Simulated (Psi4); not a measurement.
# CCSD(T)/cc-pVTZ run of NaLi (SMILES [Li][Na])

What is the energy change on altering one bond length of NaLi at CCSD(T)/cc-pVTZ? Input form: a Python script.

The calculation is run with Psi4 1.11.

4 further runs of the same task are left out: 2 that didn't finish, 2 set aside as unsound or not needed.

**Experimental background.**

LiNa, the free gas-phase molecule: measured properties

Q: How long is the bond?
A: A compiled Li–Na distance is 2.885 Å [7]. Another reference work gives rₑ = 2.81 Å for the X ¹Σ⁺ ground state [6], an old value that is too short beside the usual 2.89 Å. Its rotational constant, Bₑ = 0.396 cm⁻¹ [6], corresponds to the same short bond and is likewise doubtful; the usual value is near 0.376 cm⁻¹.

Q: What is the vibrational frequency?
A: The compiled spectroscopic ωₑ of the ground state is 257.0 cm⁻¹ [6]. This is already a harmonic constant, so it can be set beside a calculated harmonic frequency without an anharmonic correction.

Q: How strongly is the molecule bound?
A: Compiled energies for dissociation are 0.91 eV [2][3] and 86.6 ± 6.3 kJ/mol [4], which agree within the stated uncertainty. The 0.91 eV figure is an older one, slightly above the modern zero-kelvin value. Zero-point energy puts a zero-kelvin dissociation energy about 0.016 eV below the calculated well depth; at room temperature, to which the value in [2] refers, thermal terms of about 0.03 eV act the other way.

Q: What energy is needed to ionise it?
A: The compiled first ionisation energy is 5.05 ± 0.04 eV [1].

Q: What are its electric properties?
A: The compiled dipole moment is 0.463 D [5]. The average ground-state polarizability is 40 × 10⁻²⁴ cm³ [8], an old value better suited to a general check than to a fine test.

Sources

[1] a printed reference work, on gas-phase ionization energies and ion heats of formation
[2] a printed reference work, on covalent bonding in s-state diatomic molecules
[3] a printed reference work, on covalent bonding in simple diatomic molecules
[4] a printed reference work, on dissociation energies of small intermetallic molecules
[5] a printed reference work, on electric dipole moments of small molecules
[6] a printed reference work, on spectroscopic constants of diatomic molecules
[7] a printed reference work, on bond lengths in diatomic and molecular halides and metals
[8] a printed reference work, on average electric dipole polarizabilities of molecules

This is context; the session makes no direct comparison.

### Step 1. The system as given

NaLi: 2 atoms, total charge 0, spin state singlet. SMILES: `[Li][Na]`. Geometry: the measured bond length.

Bond lengths: Li1–Na2 2.810 Å.

### Step 2. A single-point energy at CCSD(T)/cc-pVTZ

File job.py:

```python
import psi4

psi4.set_memory('1600 MB')
psi4.set_num_threads(1)
psi4.core.set_output_file('output.dat', False)

m = psi4.geometry("""
0 1
Li     0.000000     0.000000     0.000000
Na     0.000000     0.000000     2.810000
symmetry c1
""")

psi4.set_options({
    'puream': True,
    'e_convergence': 1e-09,
    'd_convergence': 1e-08,
    'scf_type': 'pk',
    'num_frozen_docc': 1,
})

e_tot, wfn = psi4.energy("ccsd(t)/cc-pVTZ", return_wfn=True)
print('E =', round(e_tot, 9))
for k, v in sorted(psi4.core.scalar_variables().items()):
    print(f'{k:45s} {v:18.10f}')
```

Run with:

```bash
$ python job.py
```

output.dat:

```text
[...]
  Running in c1 symmetry.
[...]
  Nuclear repulsion =    6.214536637761565
[...]
  Multiplicity = 1
[...]
  Nalpha       = 7
  Nbeta        = 7
[...]
    Number of basis functions: 64
[...]
   @RHF iter   1:  -169.28744710537856   -2.03567e-01   8.01655e-04 ADIIS/DIIS
[...]
   @RHF iter   8:  -169.29194521672522   -2.31068e-11   5.74118e-09 DIIS
[...]
    Orbital Energies [Eh]
    ---------------------
    Doubly Occupied:
       1A    -40.461455     2A     -2.782009     3A     -2.456604
       4A     -1.503112     5A     -1.502552     6A     -1.502552
       7A     -0.174898
[...]
  @RHF Final Energy:  -169.29194521672522
   => Energetics <=
    Nuclear Repulsion Energy =              6.2145366377615652
    One-Electron Energy =                -250.2466014193294654
    Two-Electron Energy =                  74.7401195648426580
    Total Energy =                       -169.2919452167252530
[...]
 Multipole Moments:
 ------------------------------------------------------------------------------------
     Multipole            Electronic (a.u.)      Nuclear  (a.u.)        Total (a.u.)
 ------------------------------------------------------------------------------------
 L = 1.  Multiply by 2.5417464519 to convert [e a0] to [Debye]
 Dipole X            :         -0.0000000            0.0000000           -0.0000000
 Dipole Y            :          0.0000000            0.0000000            0.0000000
 Dipole Z            :         -1.2036312            1.4523474            0.2487162
 Magnitude           :                                                    0.2487162
[...]
      * MP2 total energy                      = -169.336568452797934
[...]
      * CCSD total energy                     = -169.348577651468901
[...]
      * CCSD(T) total energy                  = -169.349221670595057
```

The script printed:

```text
E = -169.349221671
(T) CORRECTION ENERGY                              -0.0006440191
CC D1 DIAGNOSTIC                                    0.0266334990
CC D2 DIAGNOSTIC                                    0.3050660882
CC NEW D1 DIAGNOSTIC                                0.0266334990
CC T1 DIAGNOSTIC                                    0.0082711814
CCSD CORRELATION ENERGY                            -0.0566324347
CCSD DOUBLES ENERGY                                -0.0566324347
CCSD ITERATIONS                                    16.0000000000
CCSD OPPOSITE-SPIN CORRELATION ENERGY              -0.0530791907
CCSD SAME-SPIN CORRELATION ENERGY                  -0.0035532441
CCSD SINGLES ENERGY                                 0.0000000000
CCSD TOTAL ENERGY                                -169.3485776515
CCSD(T) CORRELATION ENERGY                         -0.0572764539
CCSD(T) TOTAL ENERGY                             -169.3492216706
CURRENT CORRELATION ENERGY                         -0.0572764539
CURRENT ENERGY                                   -169.3492216706
CURRENT REFERENCE ENERGY                         -169.2919452167
DD SOLVATION ENERGY                                 0.0000000000
HF KINETIC ENERGY                                 169.3270645043
HF POTENTIAL ENERGY                              -338.6190097210
HF TOTAL ENERGY                                  -169.2919452167
HF VIRIAL RATIO                                     1.9997925950
MP2 CORRELATION ENERGY                             -0.0446232361
MP2 DOUBLES ENERGY                                 -0.0446232361
MP2 OPPOSITE-SPIN CORRELATION ENERGY               -0.0413025349
MP2 SAME-SPIN CORRELATION ENERGY                   -0.0033207012
MP2 SINGLES ENERGY                                 -0.0000000000
MP2 TOTAL ENERGY                                 -169.3365684528
NUCLEAR REPULSION ENERGY                            6.2145366378
ONE-ELECTRON ENERGY                              -250.2466014193
PCM POLARIZATION ENERGY                             0.0000000000
PE ENERGY                                           0.0000000000
SCF ITERATION ENERGY                             -169.2919452167
SCF ITERATIONS                                      8.0000000000
SCF TOTAL ENERGY                                 -169.2919452167
TWO-ELECTRON ENERGY                                74.7401195648
```

Wall time 45 s (1 thread of AMD EPYC (Zen 3), shared host); peak memory 0.74 GiB.

### Step 3. The distorted shape, same level

File lina.xyz:

```xyz
2
LiNa
Li     0.000000     0.000000    -3.372000
Na     0.000000     0.000000     2.810000
```

File run.py:

```python
import psi4

psi4.set_memory(1600000000)
psi4.set_num_threads(1)
psi4.core.set_output_file('run.log', False)

with open('lina.xyz') as f:
    atoms = ''.join(f.readlines()[2:])
m = psi4.geometry('0 1\n' + atoms + 'symmetry c1\nno_reorient\nno_com')

options = {'basis': 'cc-pVTZ', 'puream': True, 'e_convergence': 1e-09, 'd_convergence': 1e-08, 'scf_type': 'pk', 'num_frozen_docc': 1}
psi4.set_options(options)

e = psi4.energy("ccsd(t)")
print(f'total energy {e:.8f} hartree = {e * 27.211386:.5f} eV')
for k, v in sorted(psi4.core.scalar_variables().items()):
    print(f'{k:45s} {v:18.10f}')
```

Run with:

```bash
$ python run.py
```

run.log:

```text
[...]
  Running in c1 symmetry.
[...]
  Nuclear repulsion =    2.824789380800711
[...]
  Multiplicity = 1
[...]
  Nalpha       = 7
  Nbeta        = 7
[...]
    Number of basis functions: 64
[...]
   @RHF iter   1:  -169.23767924727264   -1.75062e-01   4.06372e-04 DIIS/ADIIS
[...]
   @RHF iter   8:  -169.24203055622399   -2.99849e-11   5.17981e-09 DIIS
[...]
    Orbital Energies [Eh]
    ---------------------
    Doubly Occupied:
       1A    -40.513525     2A     -2.829398     3A     -2.500738
       4A     -1.551207     5A     -1.551207     6A     -1.550879
       7A     -0.132295
[...]
  @RHF Final Energy:  -169.24203055622399
   => Energetics <=
    Nuclear Repulsion Energy =              2.8247893808007114
    One-Electron Energy =                -242.8751401129007377
    Two-Electron Energy =                  70.8083201758760197
    Total Energy =                       -169.2420305562239946
[...]
 Multipole Moments:
 ------------------------------------------------------------------------------------
     Multipole            Electronic (a.u.)      Nuclear  (a.u.)        Total (a.u.)
 ------------------------------------------------------------------------------------
 L = 1.  Multiply by 2.5417464519 to convert [e a0] to [Debye]
 Dipole X            :         -0.0000000            0.0000000           -0.0000000
 Dipole Y            :         -0.0000000            0.0000000           -0.0000000
 Dipole Z            :        -38.6434217           39.2949651            0.6515433
 Magnitude           :                                                    0.6515433
[...]
      * MP2 total energy                      = -169.291382892559284
[...]
      * CCSD total energy                     = -169.315889611925144
[...]
      * CCSD(T) total energy                  = -169.317986584230681
```

The script printed:

```text
total energy -169.31798658 hartree = -4607.37709 eV
(T) CORRECTION ENERGY                              -0.0020969723
CC D1 DIAGNOSTIC                                    0.1609269858
CC D2 DIAGNOSTIC                                    0.7761426463
CC NEW D1 DIAGNOSTIC                                0.1609269858
CC T1 DIAGNOSTIC                                    0.0465529373
CCSD CORRELATION ENERGY                            -0.0738590557
CCSD DOUBLES ENERGY                                -0.0738590557
CCSD ITERATIONS                                    19.0000000000
CCSD OPPOSITE-SPIN CORRELATION ENERGY              -0.0710558719
CCSD SAME-SPIN CORRELATION ENERGY                  -0.0028031838
CCSD SINGLES ENERGY                                 0.0000000000
CCSD TOTAL ENERGY                                -169.3158896119
CCSD(T) CORRELATION ENERGY                         -0.0759560280
CCSD(T) TOTAL ENERGY                             -169.3179865842
CURRENT CORRELATION ENERGY                         -0.0759560280
CURRENT ENERGY                                   -169.3179865842
CURRENT REFERENCE ENERGY                         -169.2420305562
DD SOLVATION ENERGY                                 0.0000000000
HF KINETIC ENERGY                                 169.1535210744
HF POTENTIAL ENERGY                              -338.3955516306
HF TOTAL ENERGY                                  -169.2420305562
HF VIRIAL RATIO                                     2.0005232494
MP2 CORRELATION ENERGY                             -0.0493523363
MP2 DOUBLES ENERGY                                 -0.0493523363
MP2 OPPOSITE-SPIN CORRELATION ENERGY               -0.0468825409
MP2 SAME-SPIN CORRELATION ENERGY                   -0.0024697955
MP2 SINGLES ENERGY                                 -0.0000000000
MP2 TOTAL ENERGY                                 -169.2913828926
NUCLEAR REPULSION ENERGY                            2.8247893808
ONE-ELECTRON ENERGY                              -242.8751401129
PCM POLARIZATION ENERGY                             0.0000000000
PE ENERGY                                           0.0000000000
SCF ITERATION ENERGY                             -169.2420305562
SCF ITERATIONS                                      8.0000000000
SCF TOTAL ENERGY                                 -169.2420305562
TWO-ELECTRON ENERGY                                70.8083201759
```

Wall time 54 s (1 thread of AMD EPYC (Zen 3), shared host); peak memory 0.74 GiB.

### Step 4. Outcome

Level: CCSD(T)/cc-pVTZ, 1 core orbital frozen.

```
                                                           quantity          value
                                          first shape: total energy  -169.34922 Eh
                   first shape: HOMO energy (Hartree–Fock orbitals)       -4.76 eV
                   first shape: LUMO energy (Hartree–Fock orbitals)        0.13 eV
                 first shape: HOMO–LUMO gap (Hartree–Fock orbitals)        4.89 eV
            first shape: correlation energy (1 core orbital frozen)      -57.3 mEh
                                        first shape: (T) correction      -0.64 mEh
                                         first shape: T1 diagnostic          0.008
                                      distorted shape: total energy  -169.31799 Eh
               distorted shape: HOMO energy (Hartree–Fock orbitals)       -3.60 eV
               distorted shape: LUMO energy (Hartree–Fock orbitals)       -0.94 eV
             distorted shape: HOMO–LUMO gap (Hartree–Fock orbitals)        2.66 eV
        distorted shape: correlation energy (1 core orbital frozen)      -76.0 mEh
                                    distorted shape: (T) correction      -2.10 mEh
                                     distorted shape: T1 diagnostic          0.047
energy change with the Li1–Na2 bond stretched from 2.810 to 6.182 Å       0.850 eV
```

In words: One bond (distorted shape) is far stretched, which a spin-restricted single reference describes badly; perturbation theory on it can break down and give far too much correlation. With the Li1–Na2 bond stretched from 2.810 to 6.182 Å the energy rises by 0.85 eV (82.0 kJ/mol). The first shape isn't relaxed at this level, so the change isn't measured from a minimum. A restricted reference can't describe the breaking bond well at this length. The triples (first shape) make up 1.1 % of the correlation energy. The T1 diagnostic (distorted shape) of 0.047 is above the customary mark for such species, so a single reference may not serve. The triples (distorted shape) make up 2.8 % of the correlation energy.
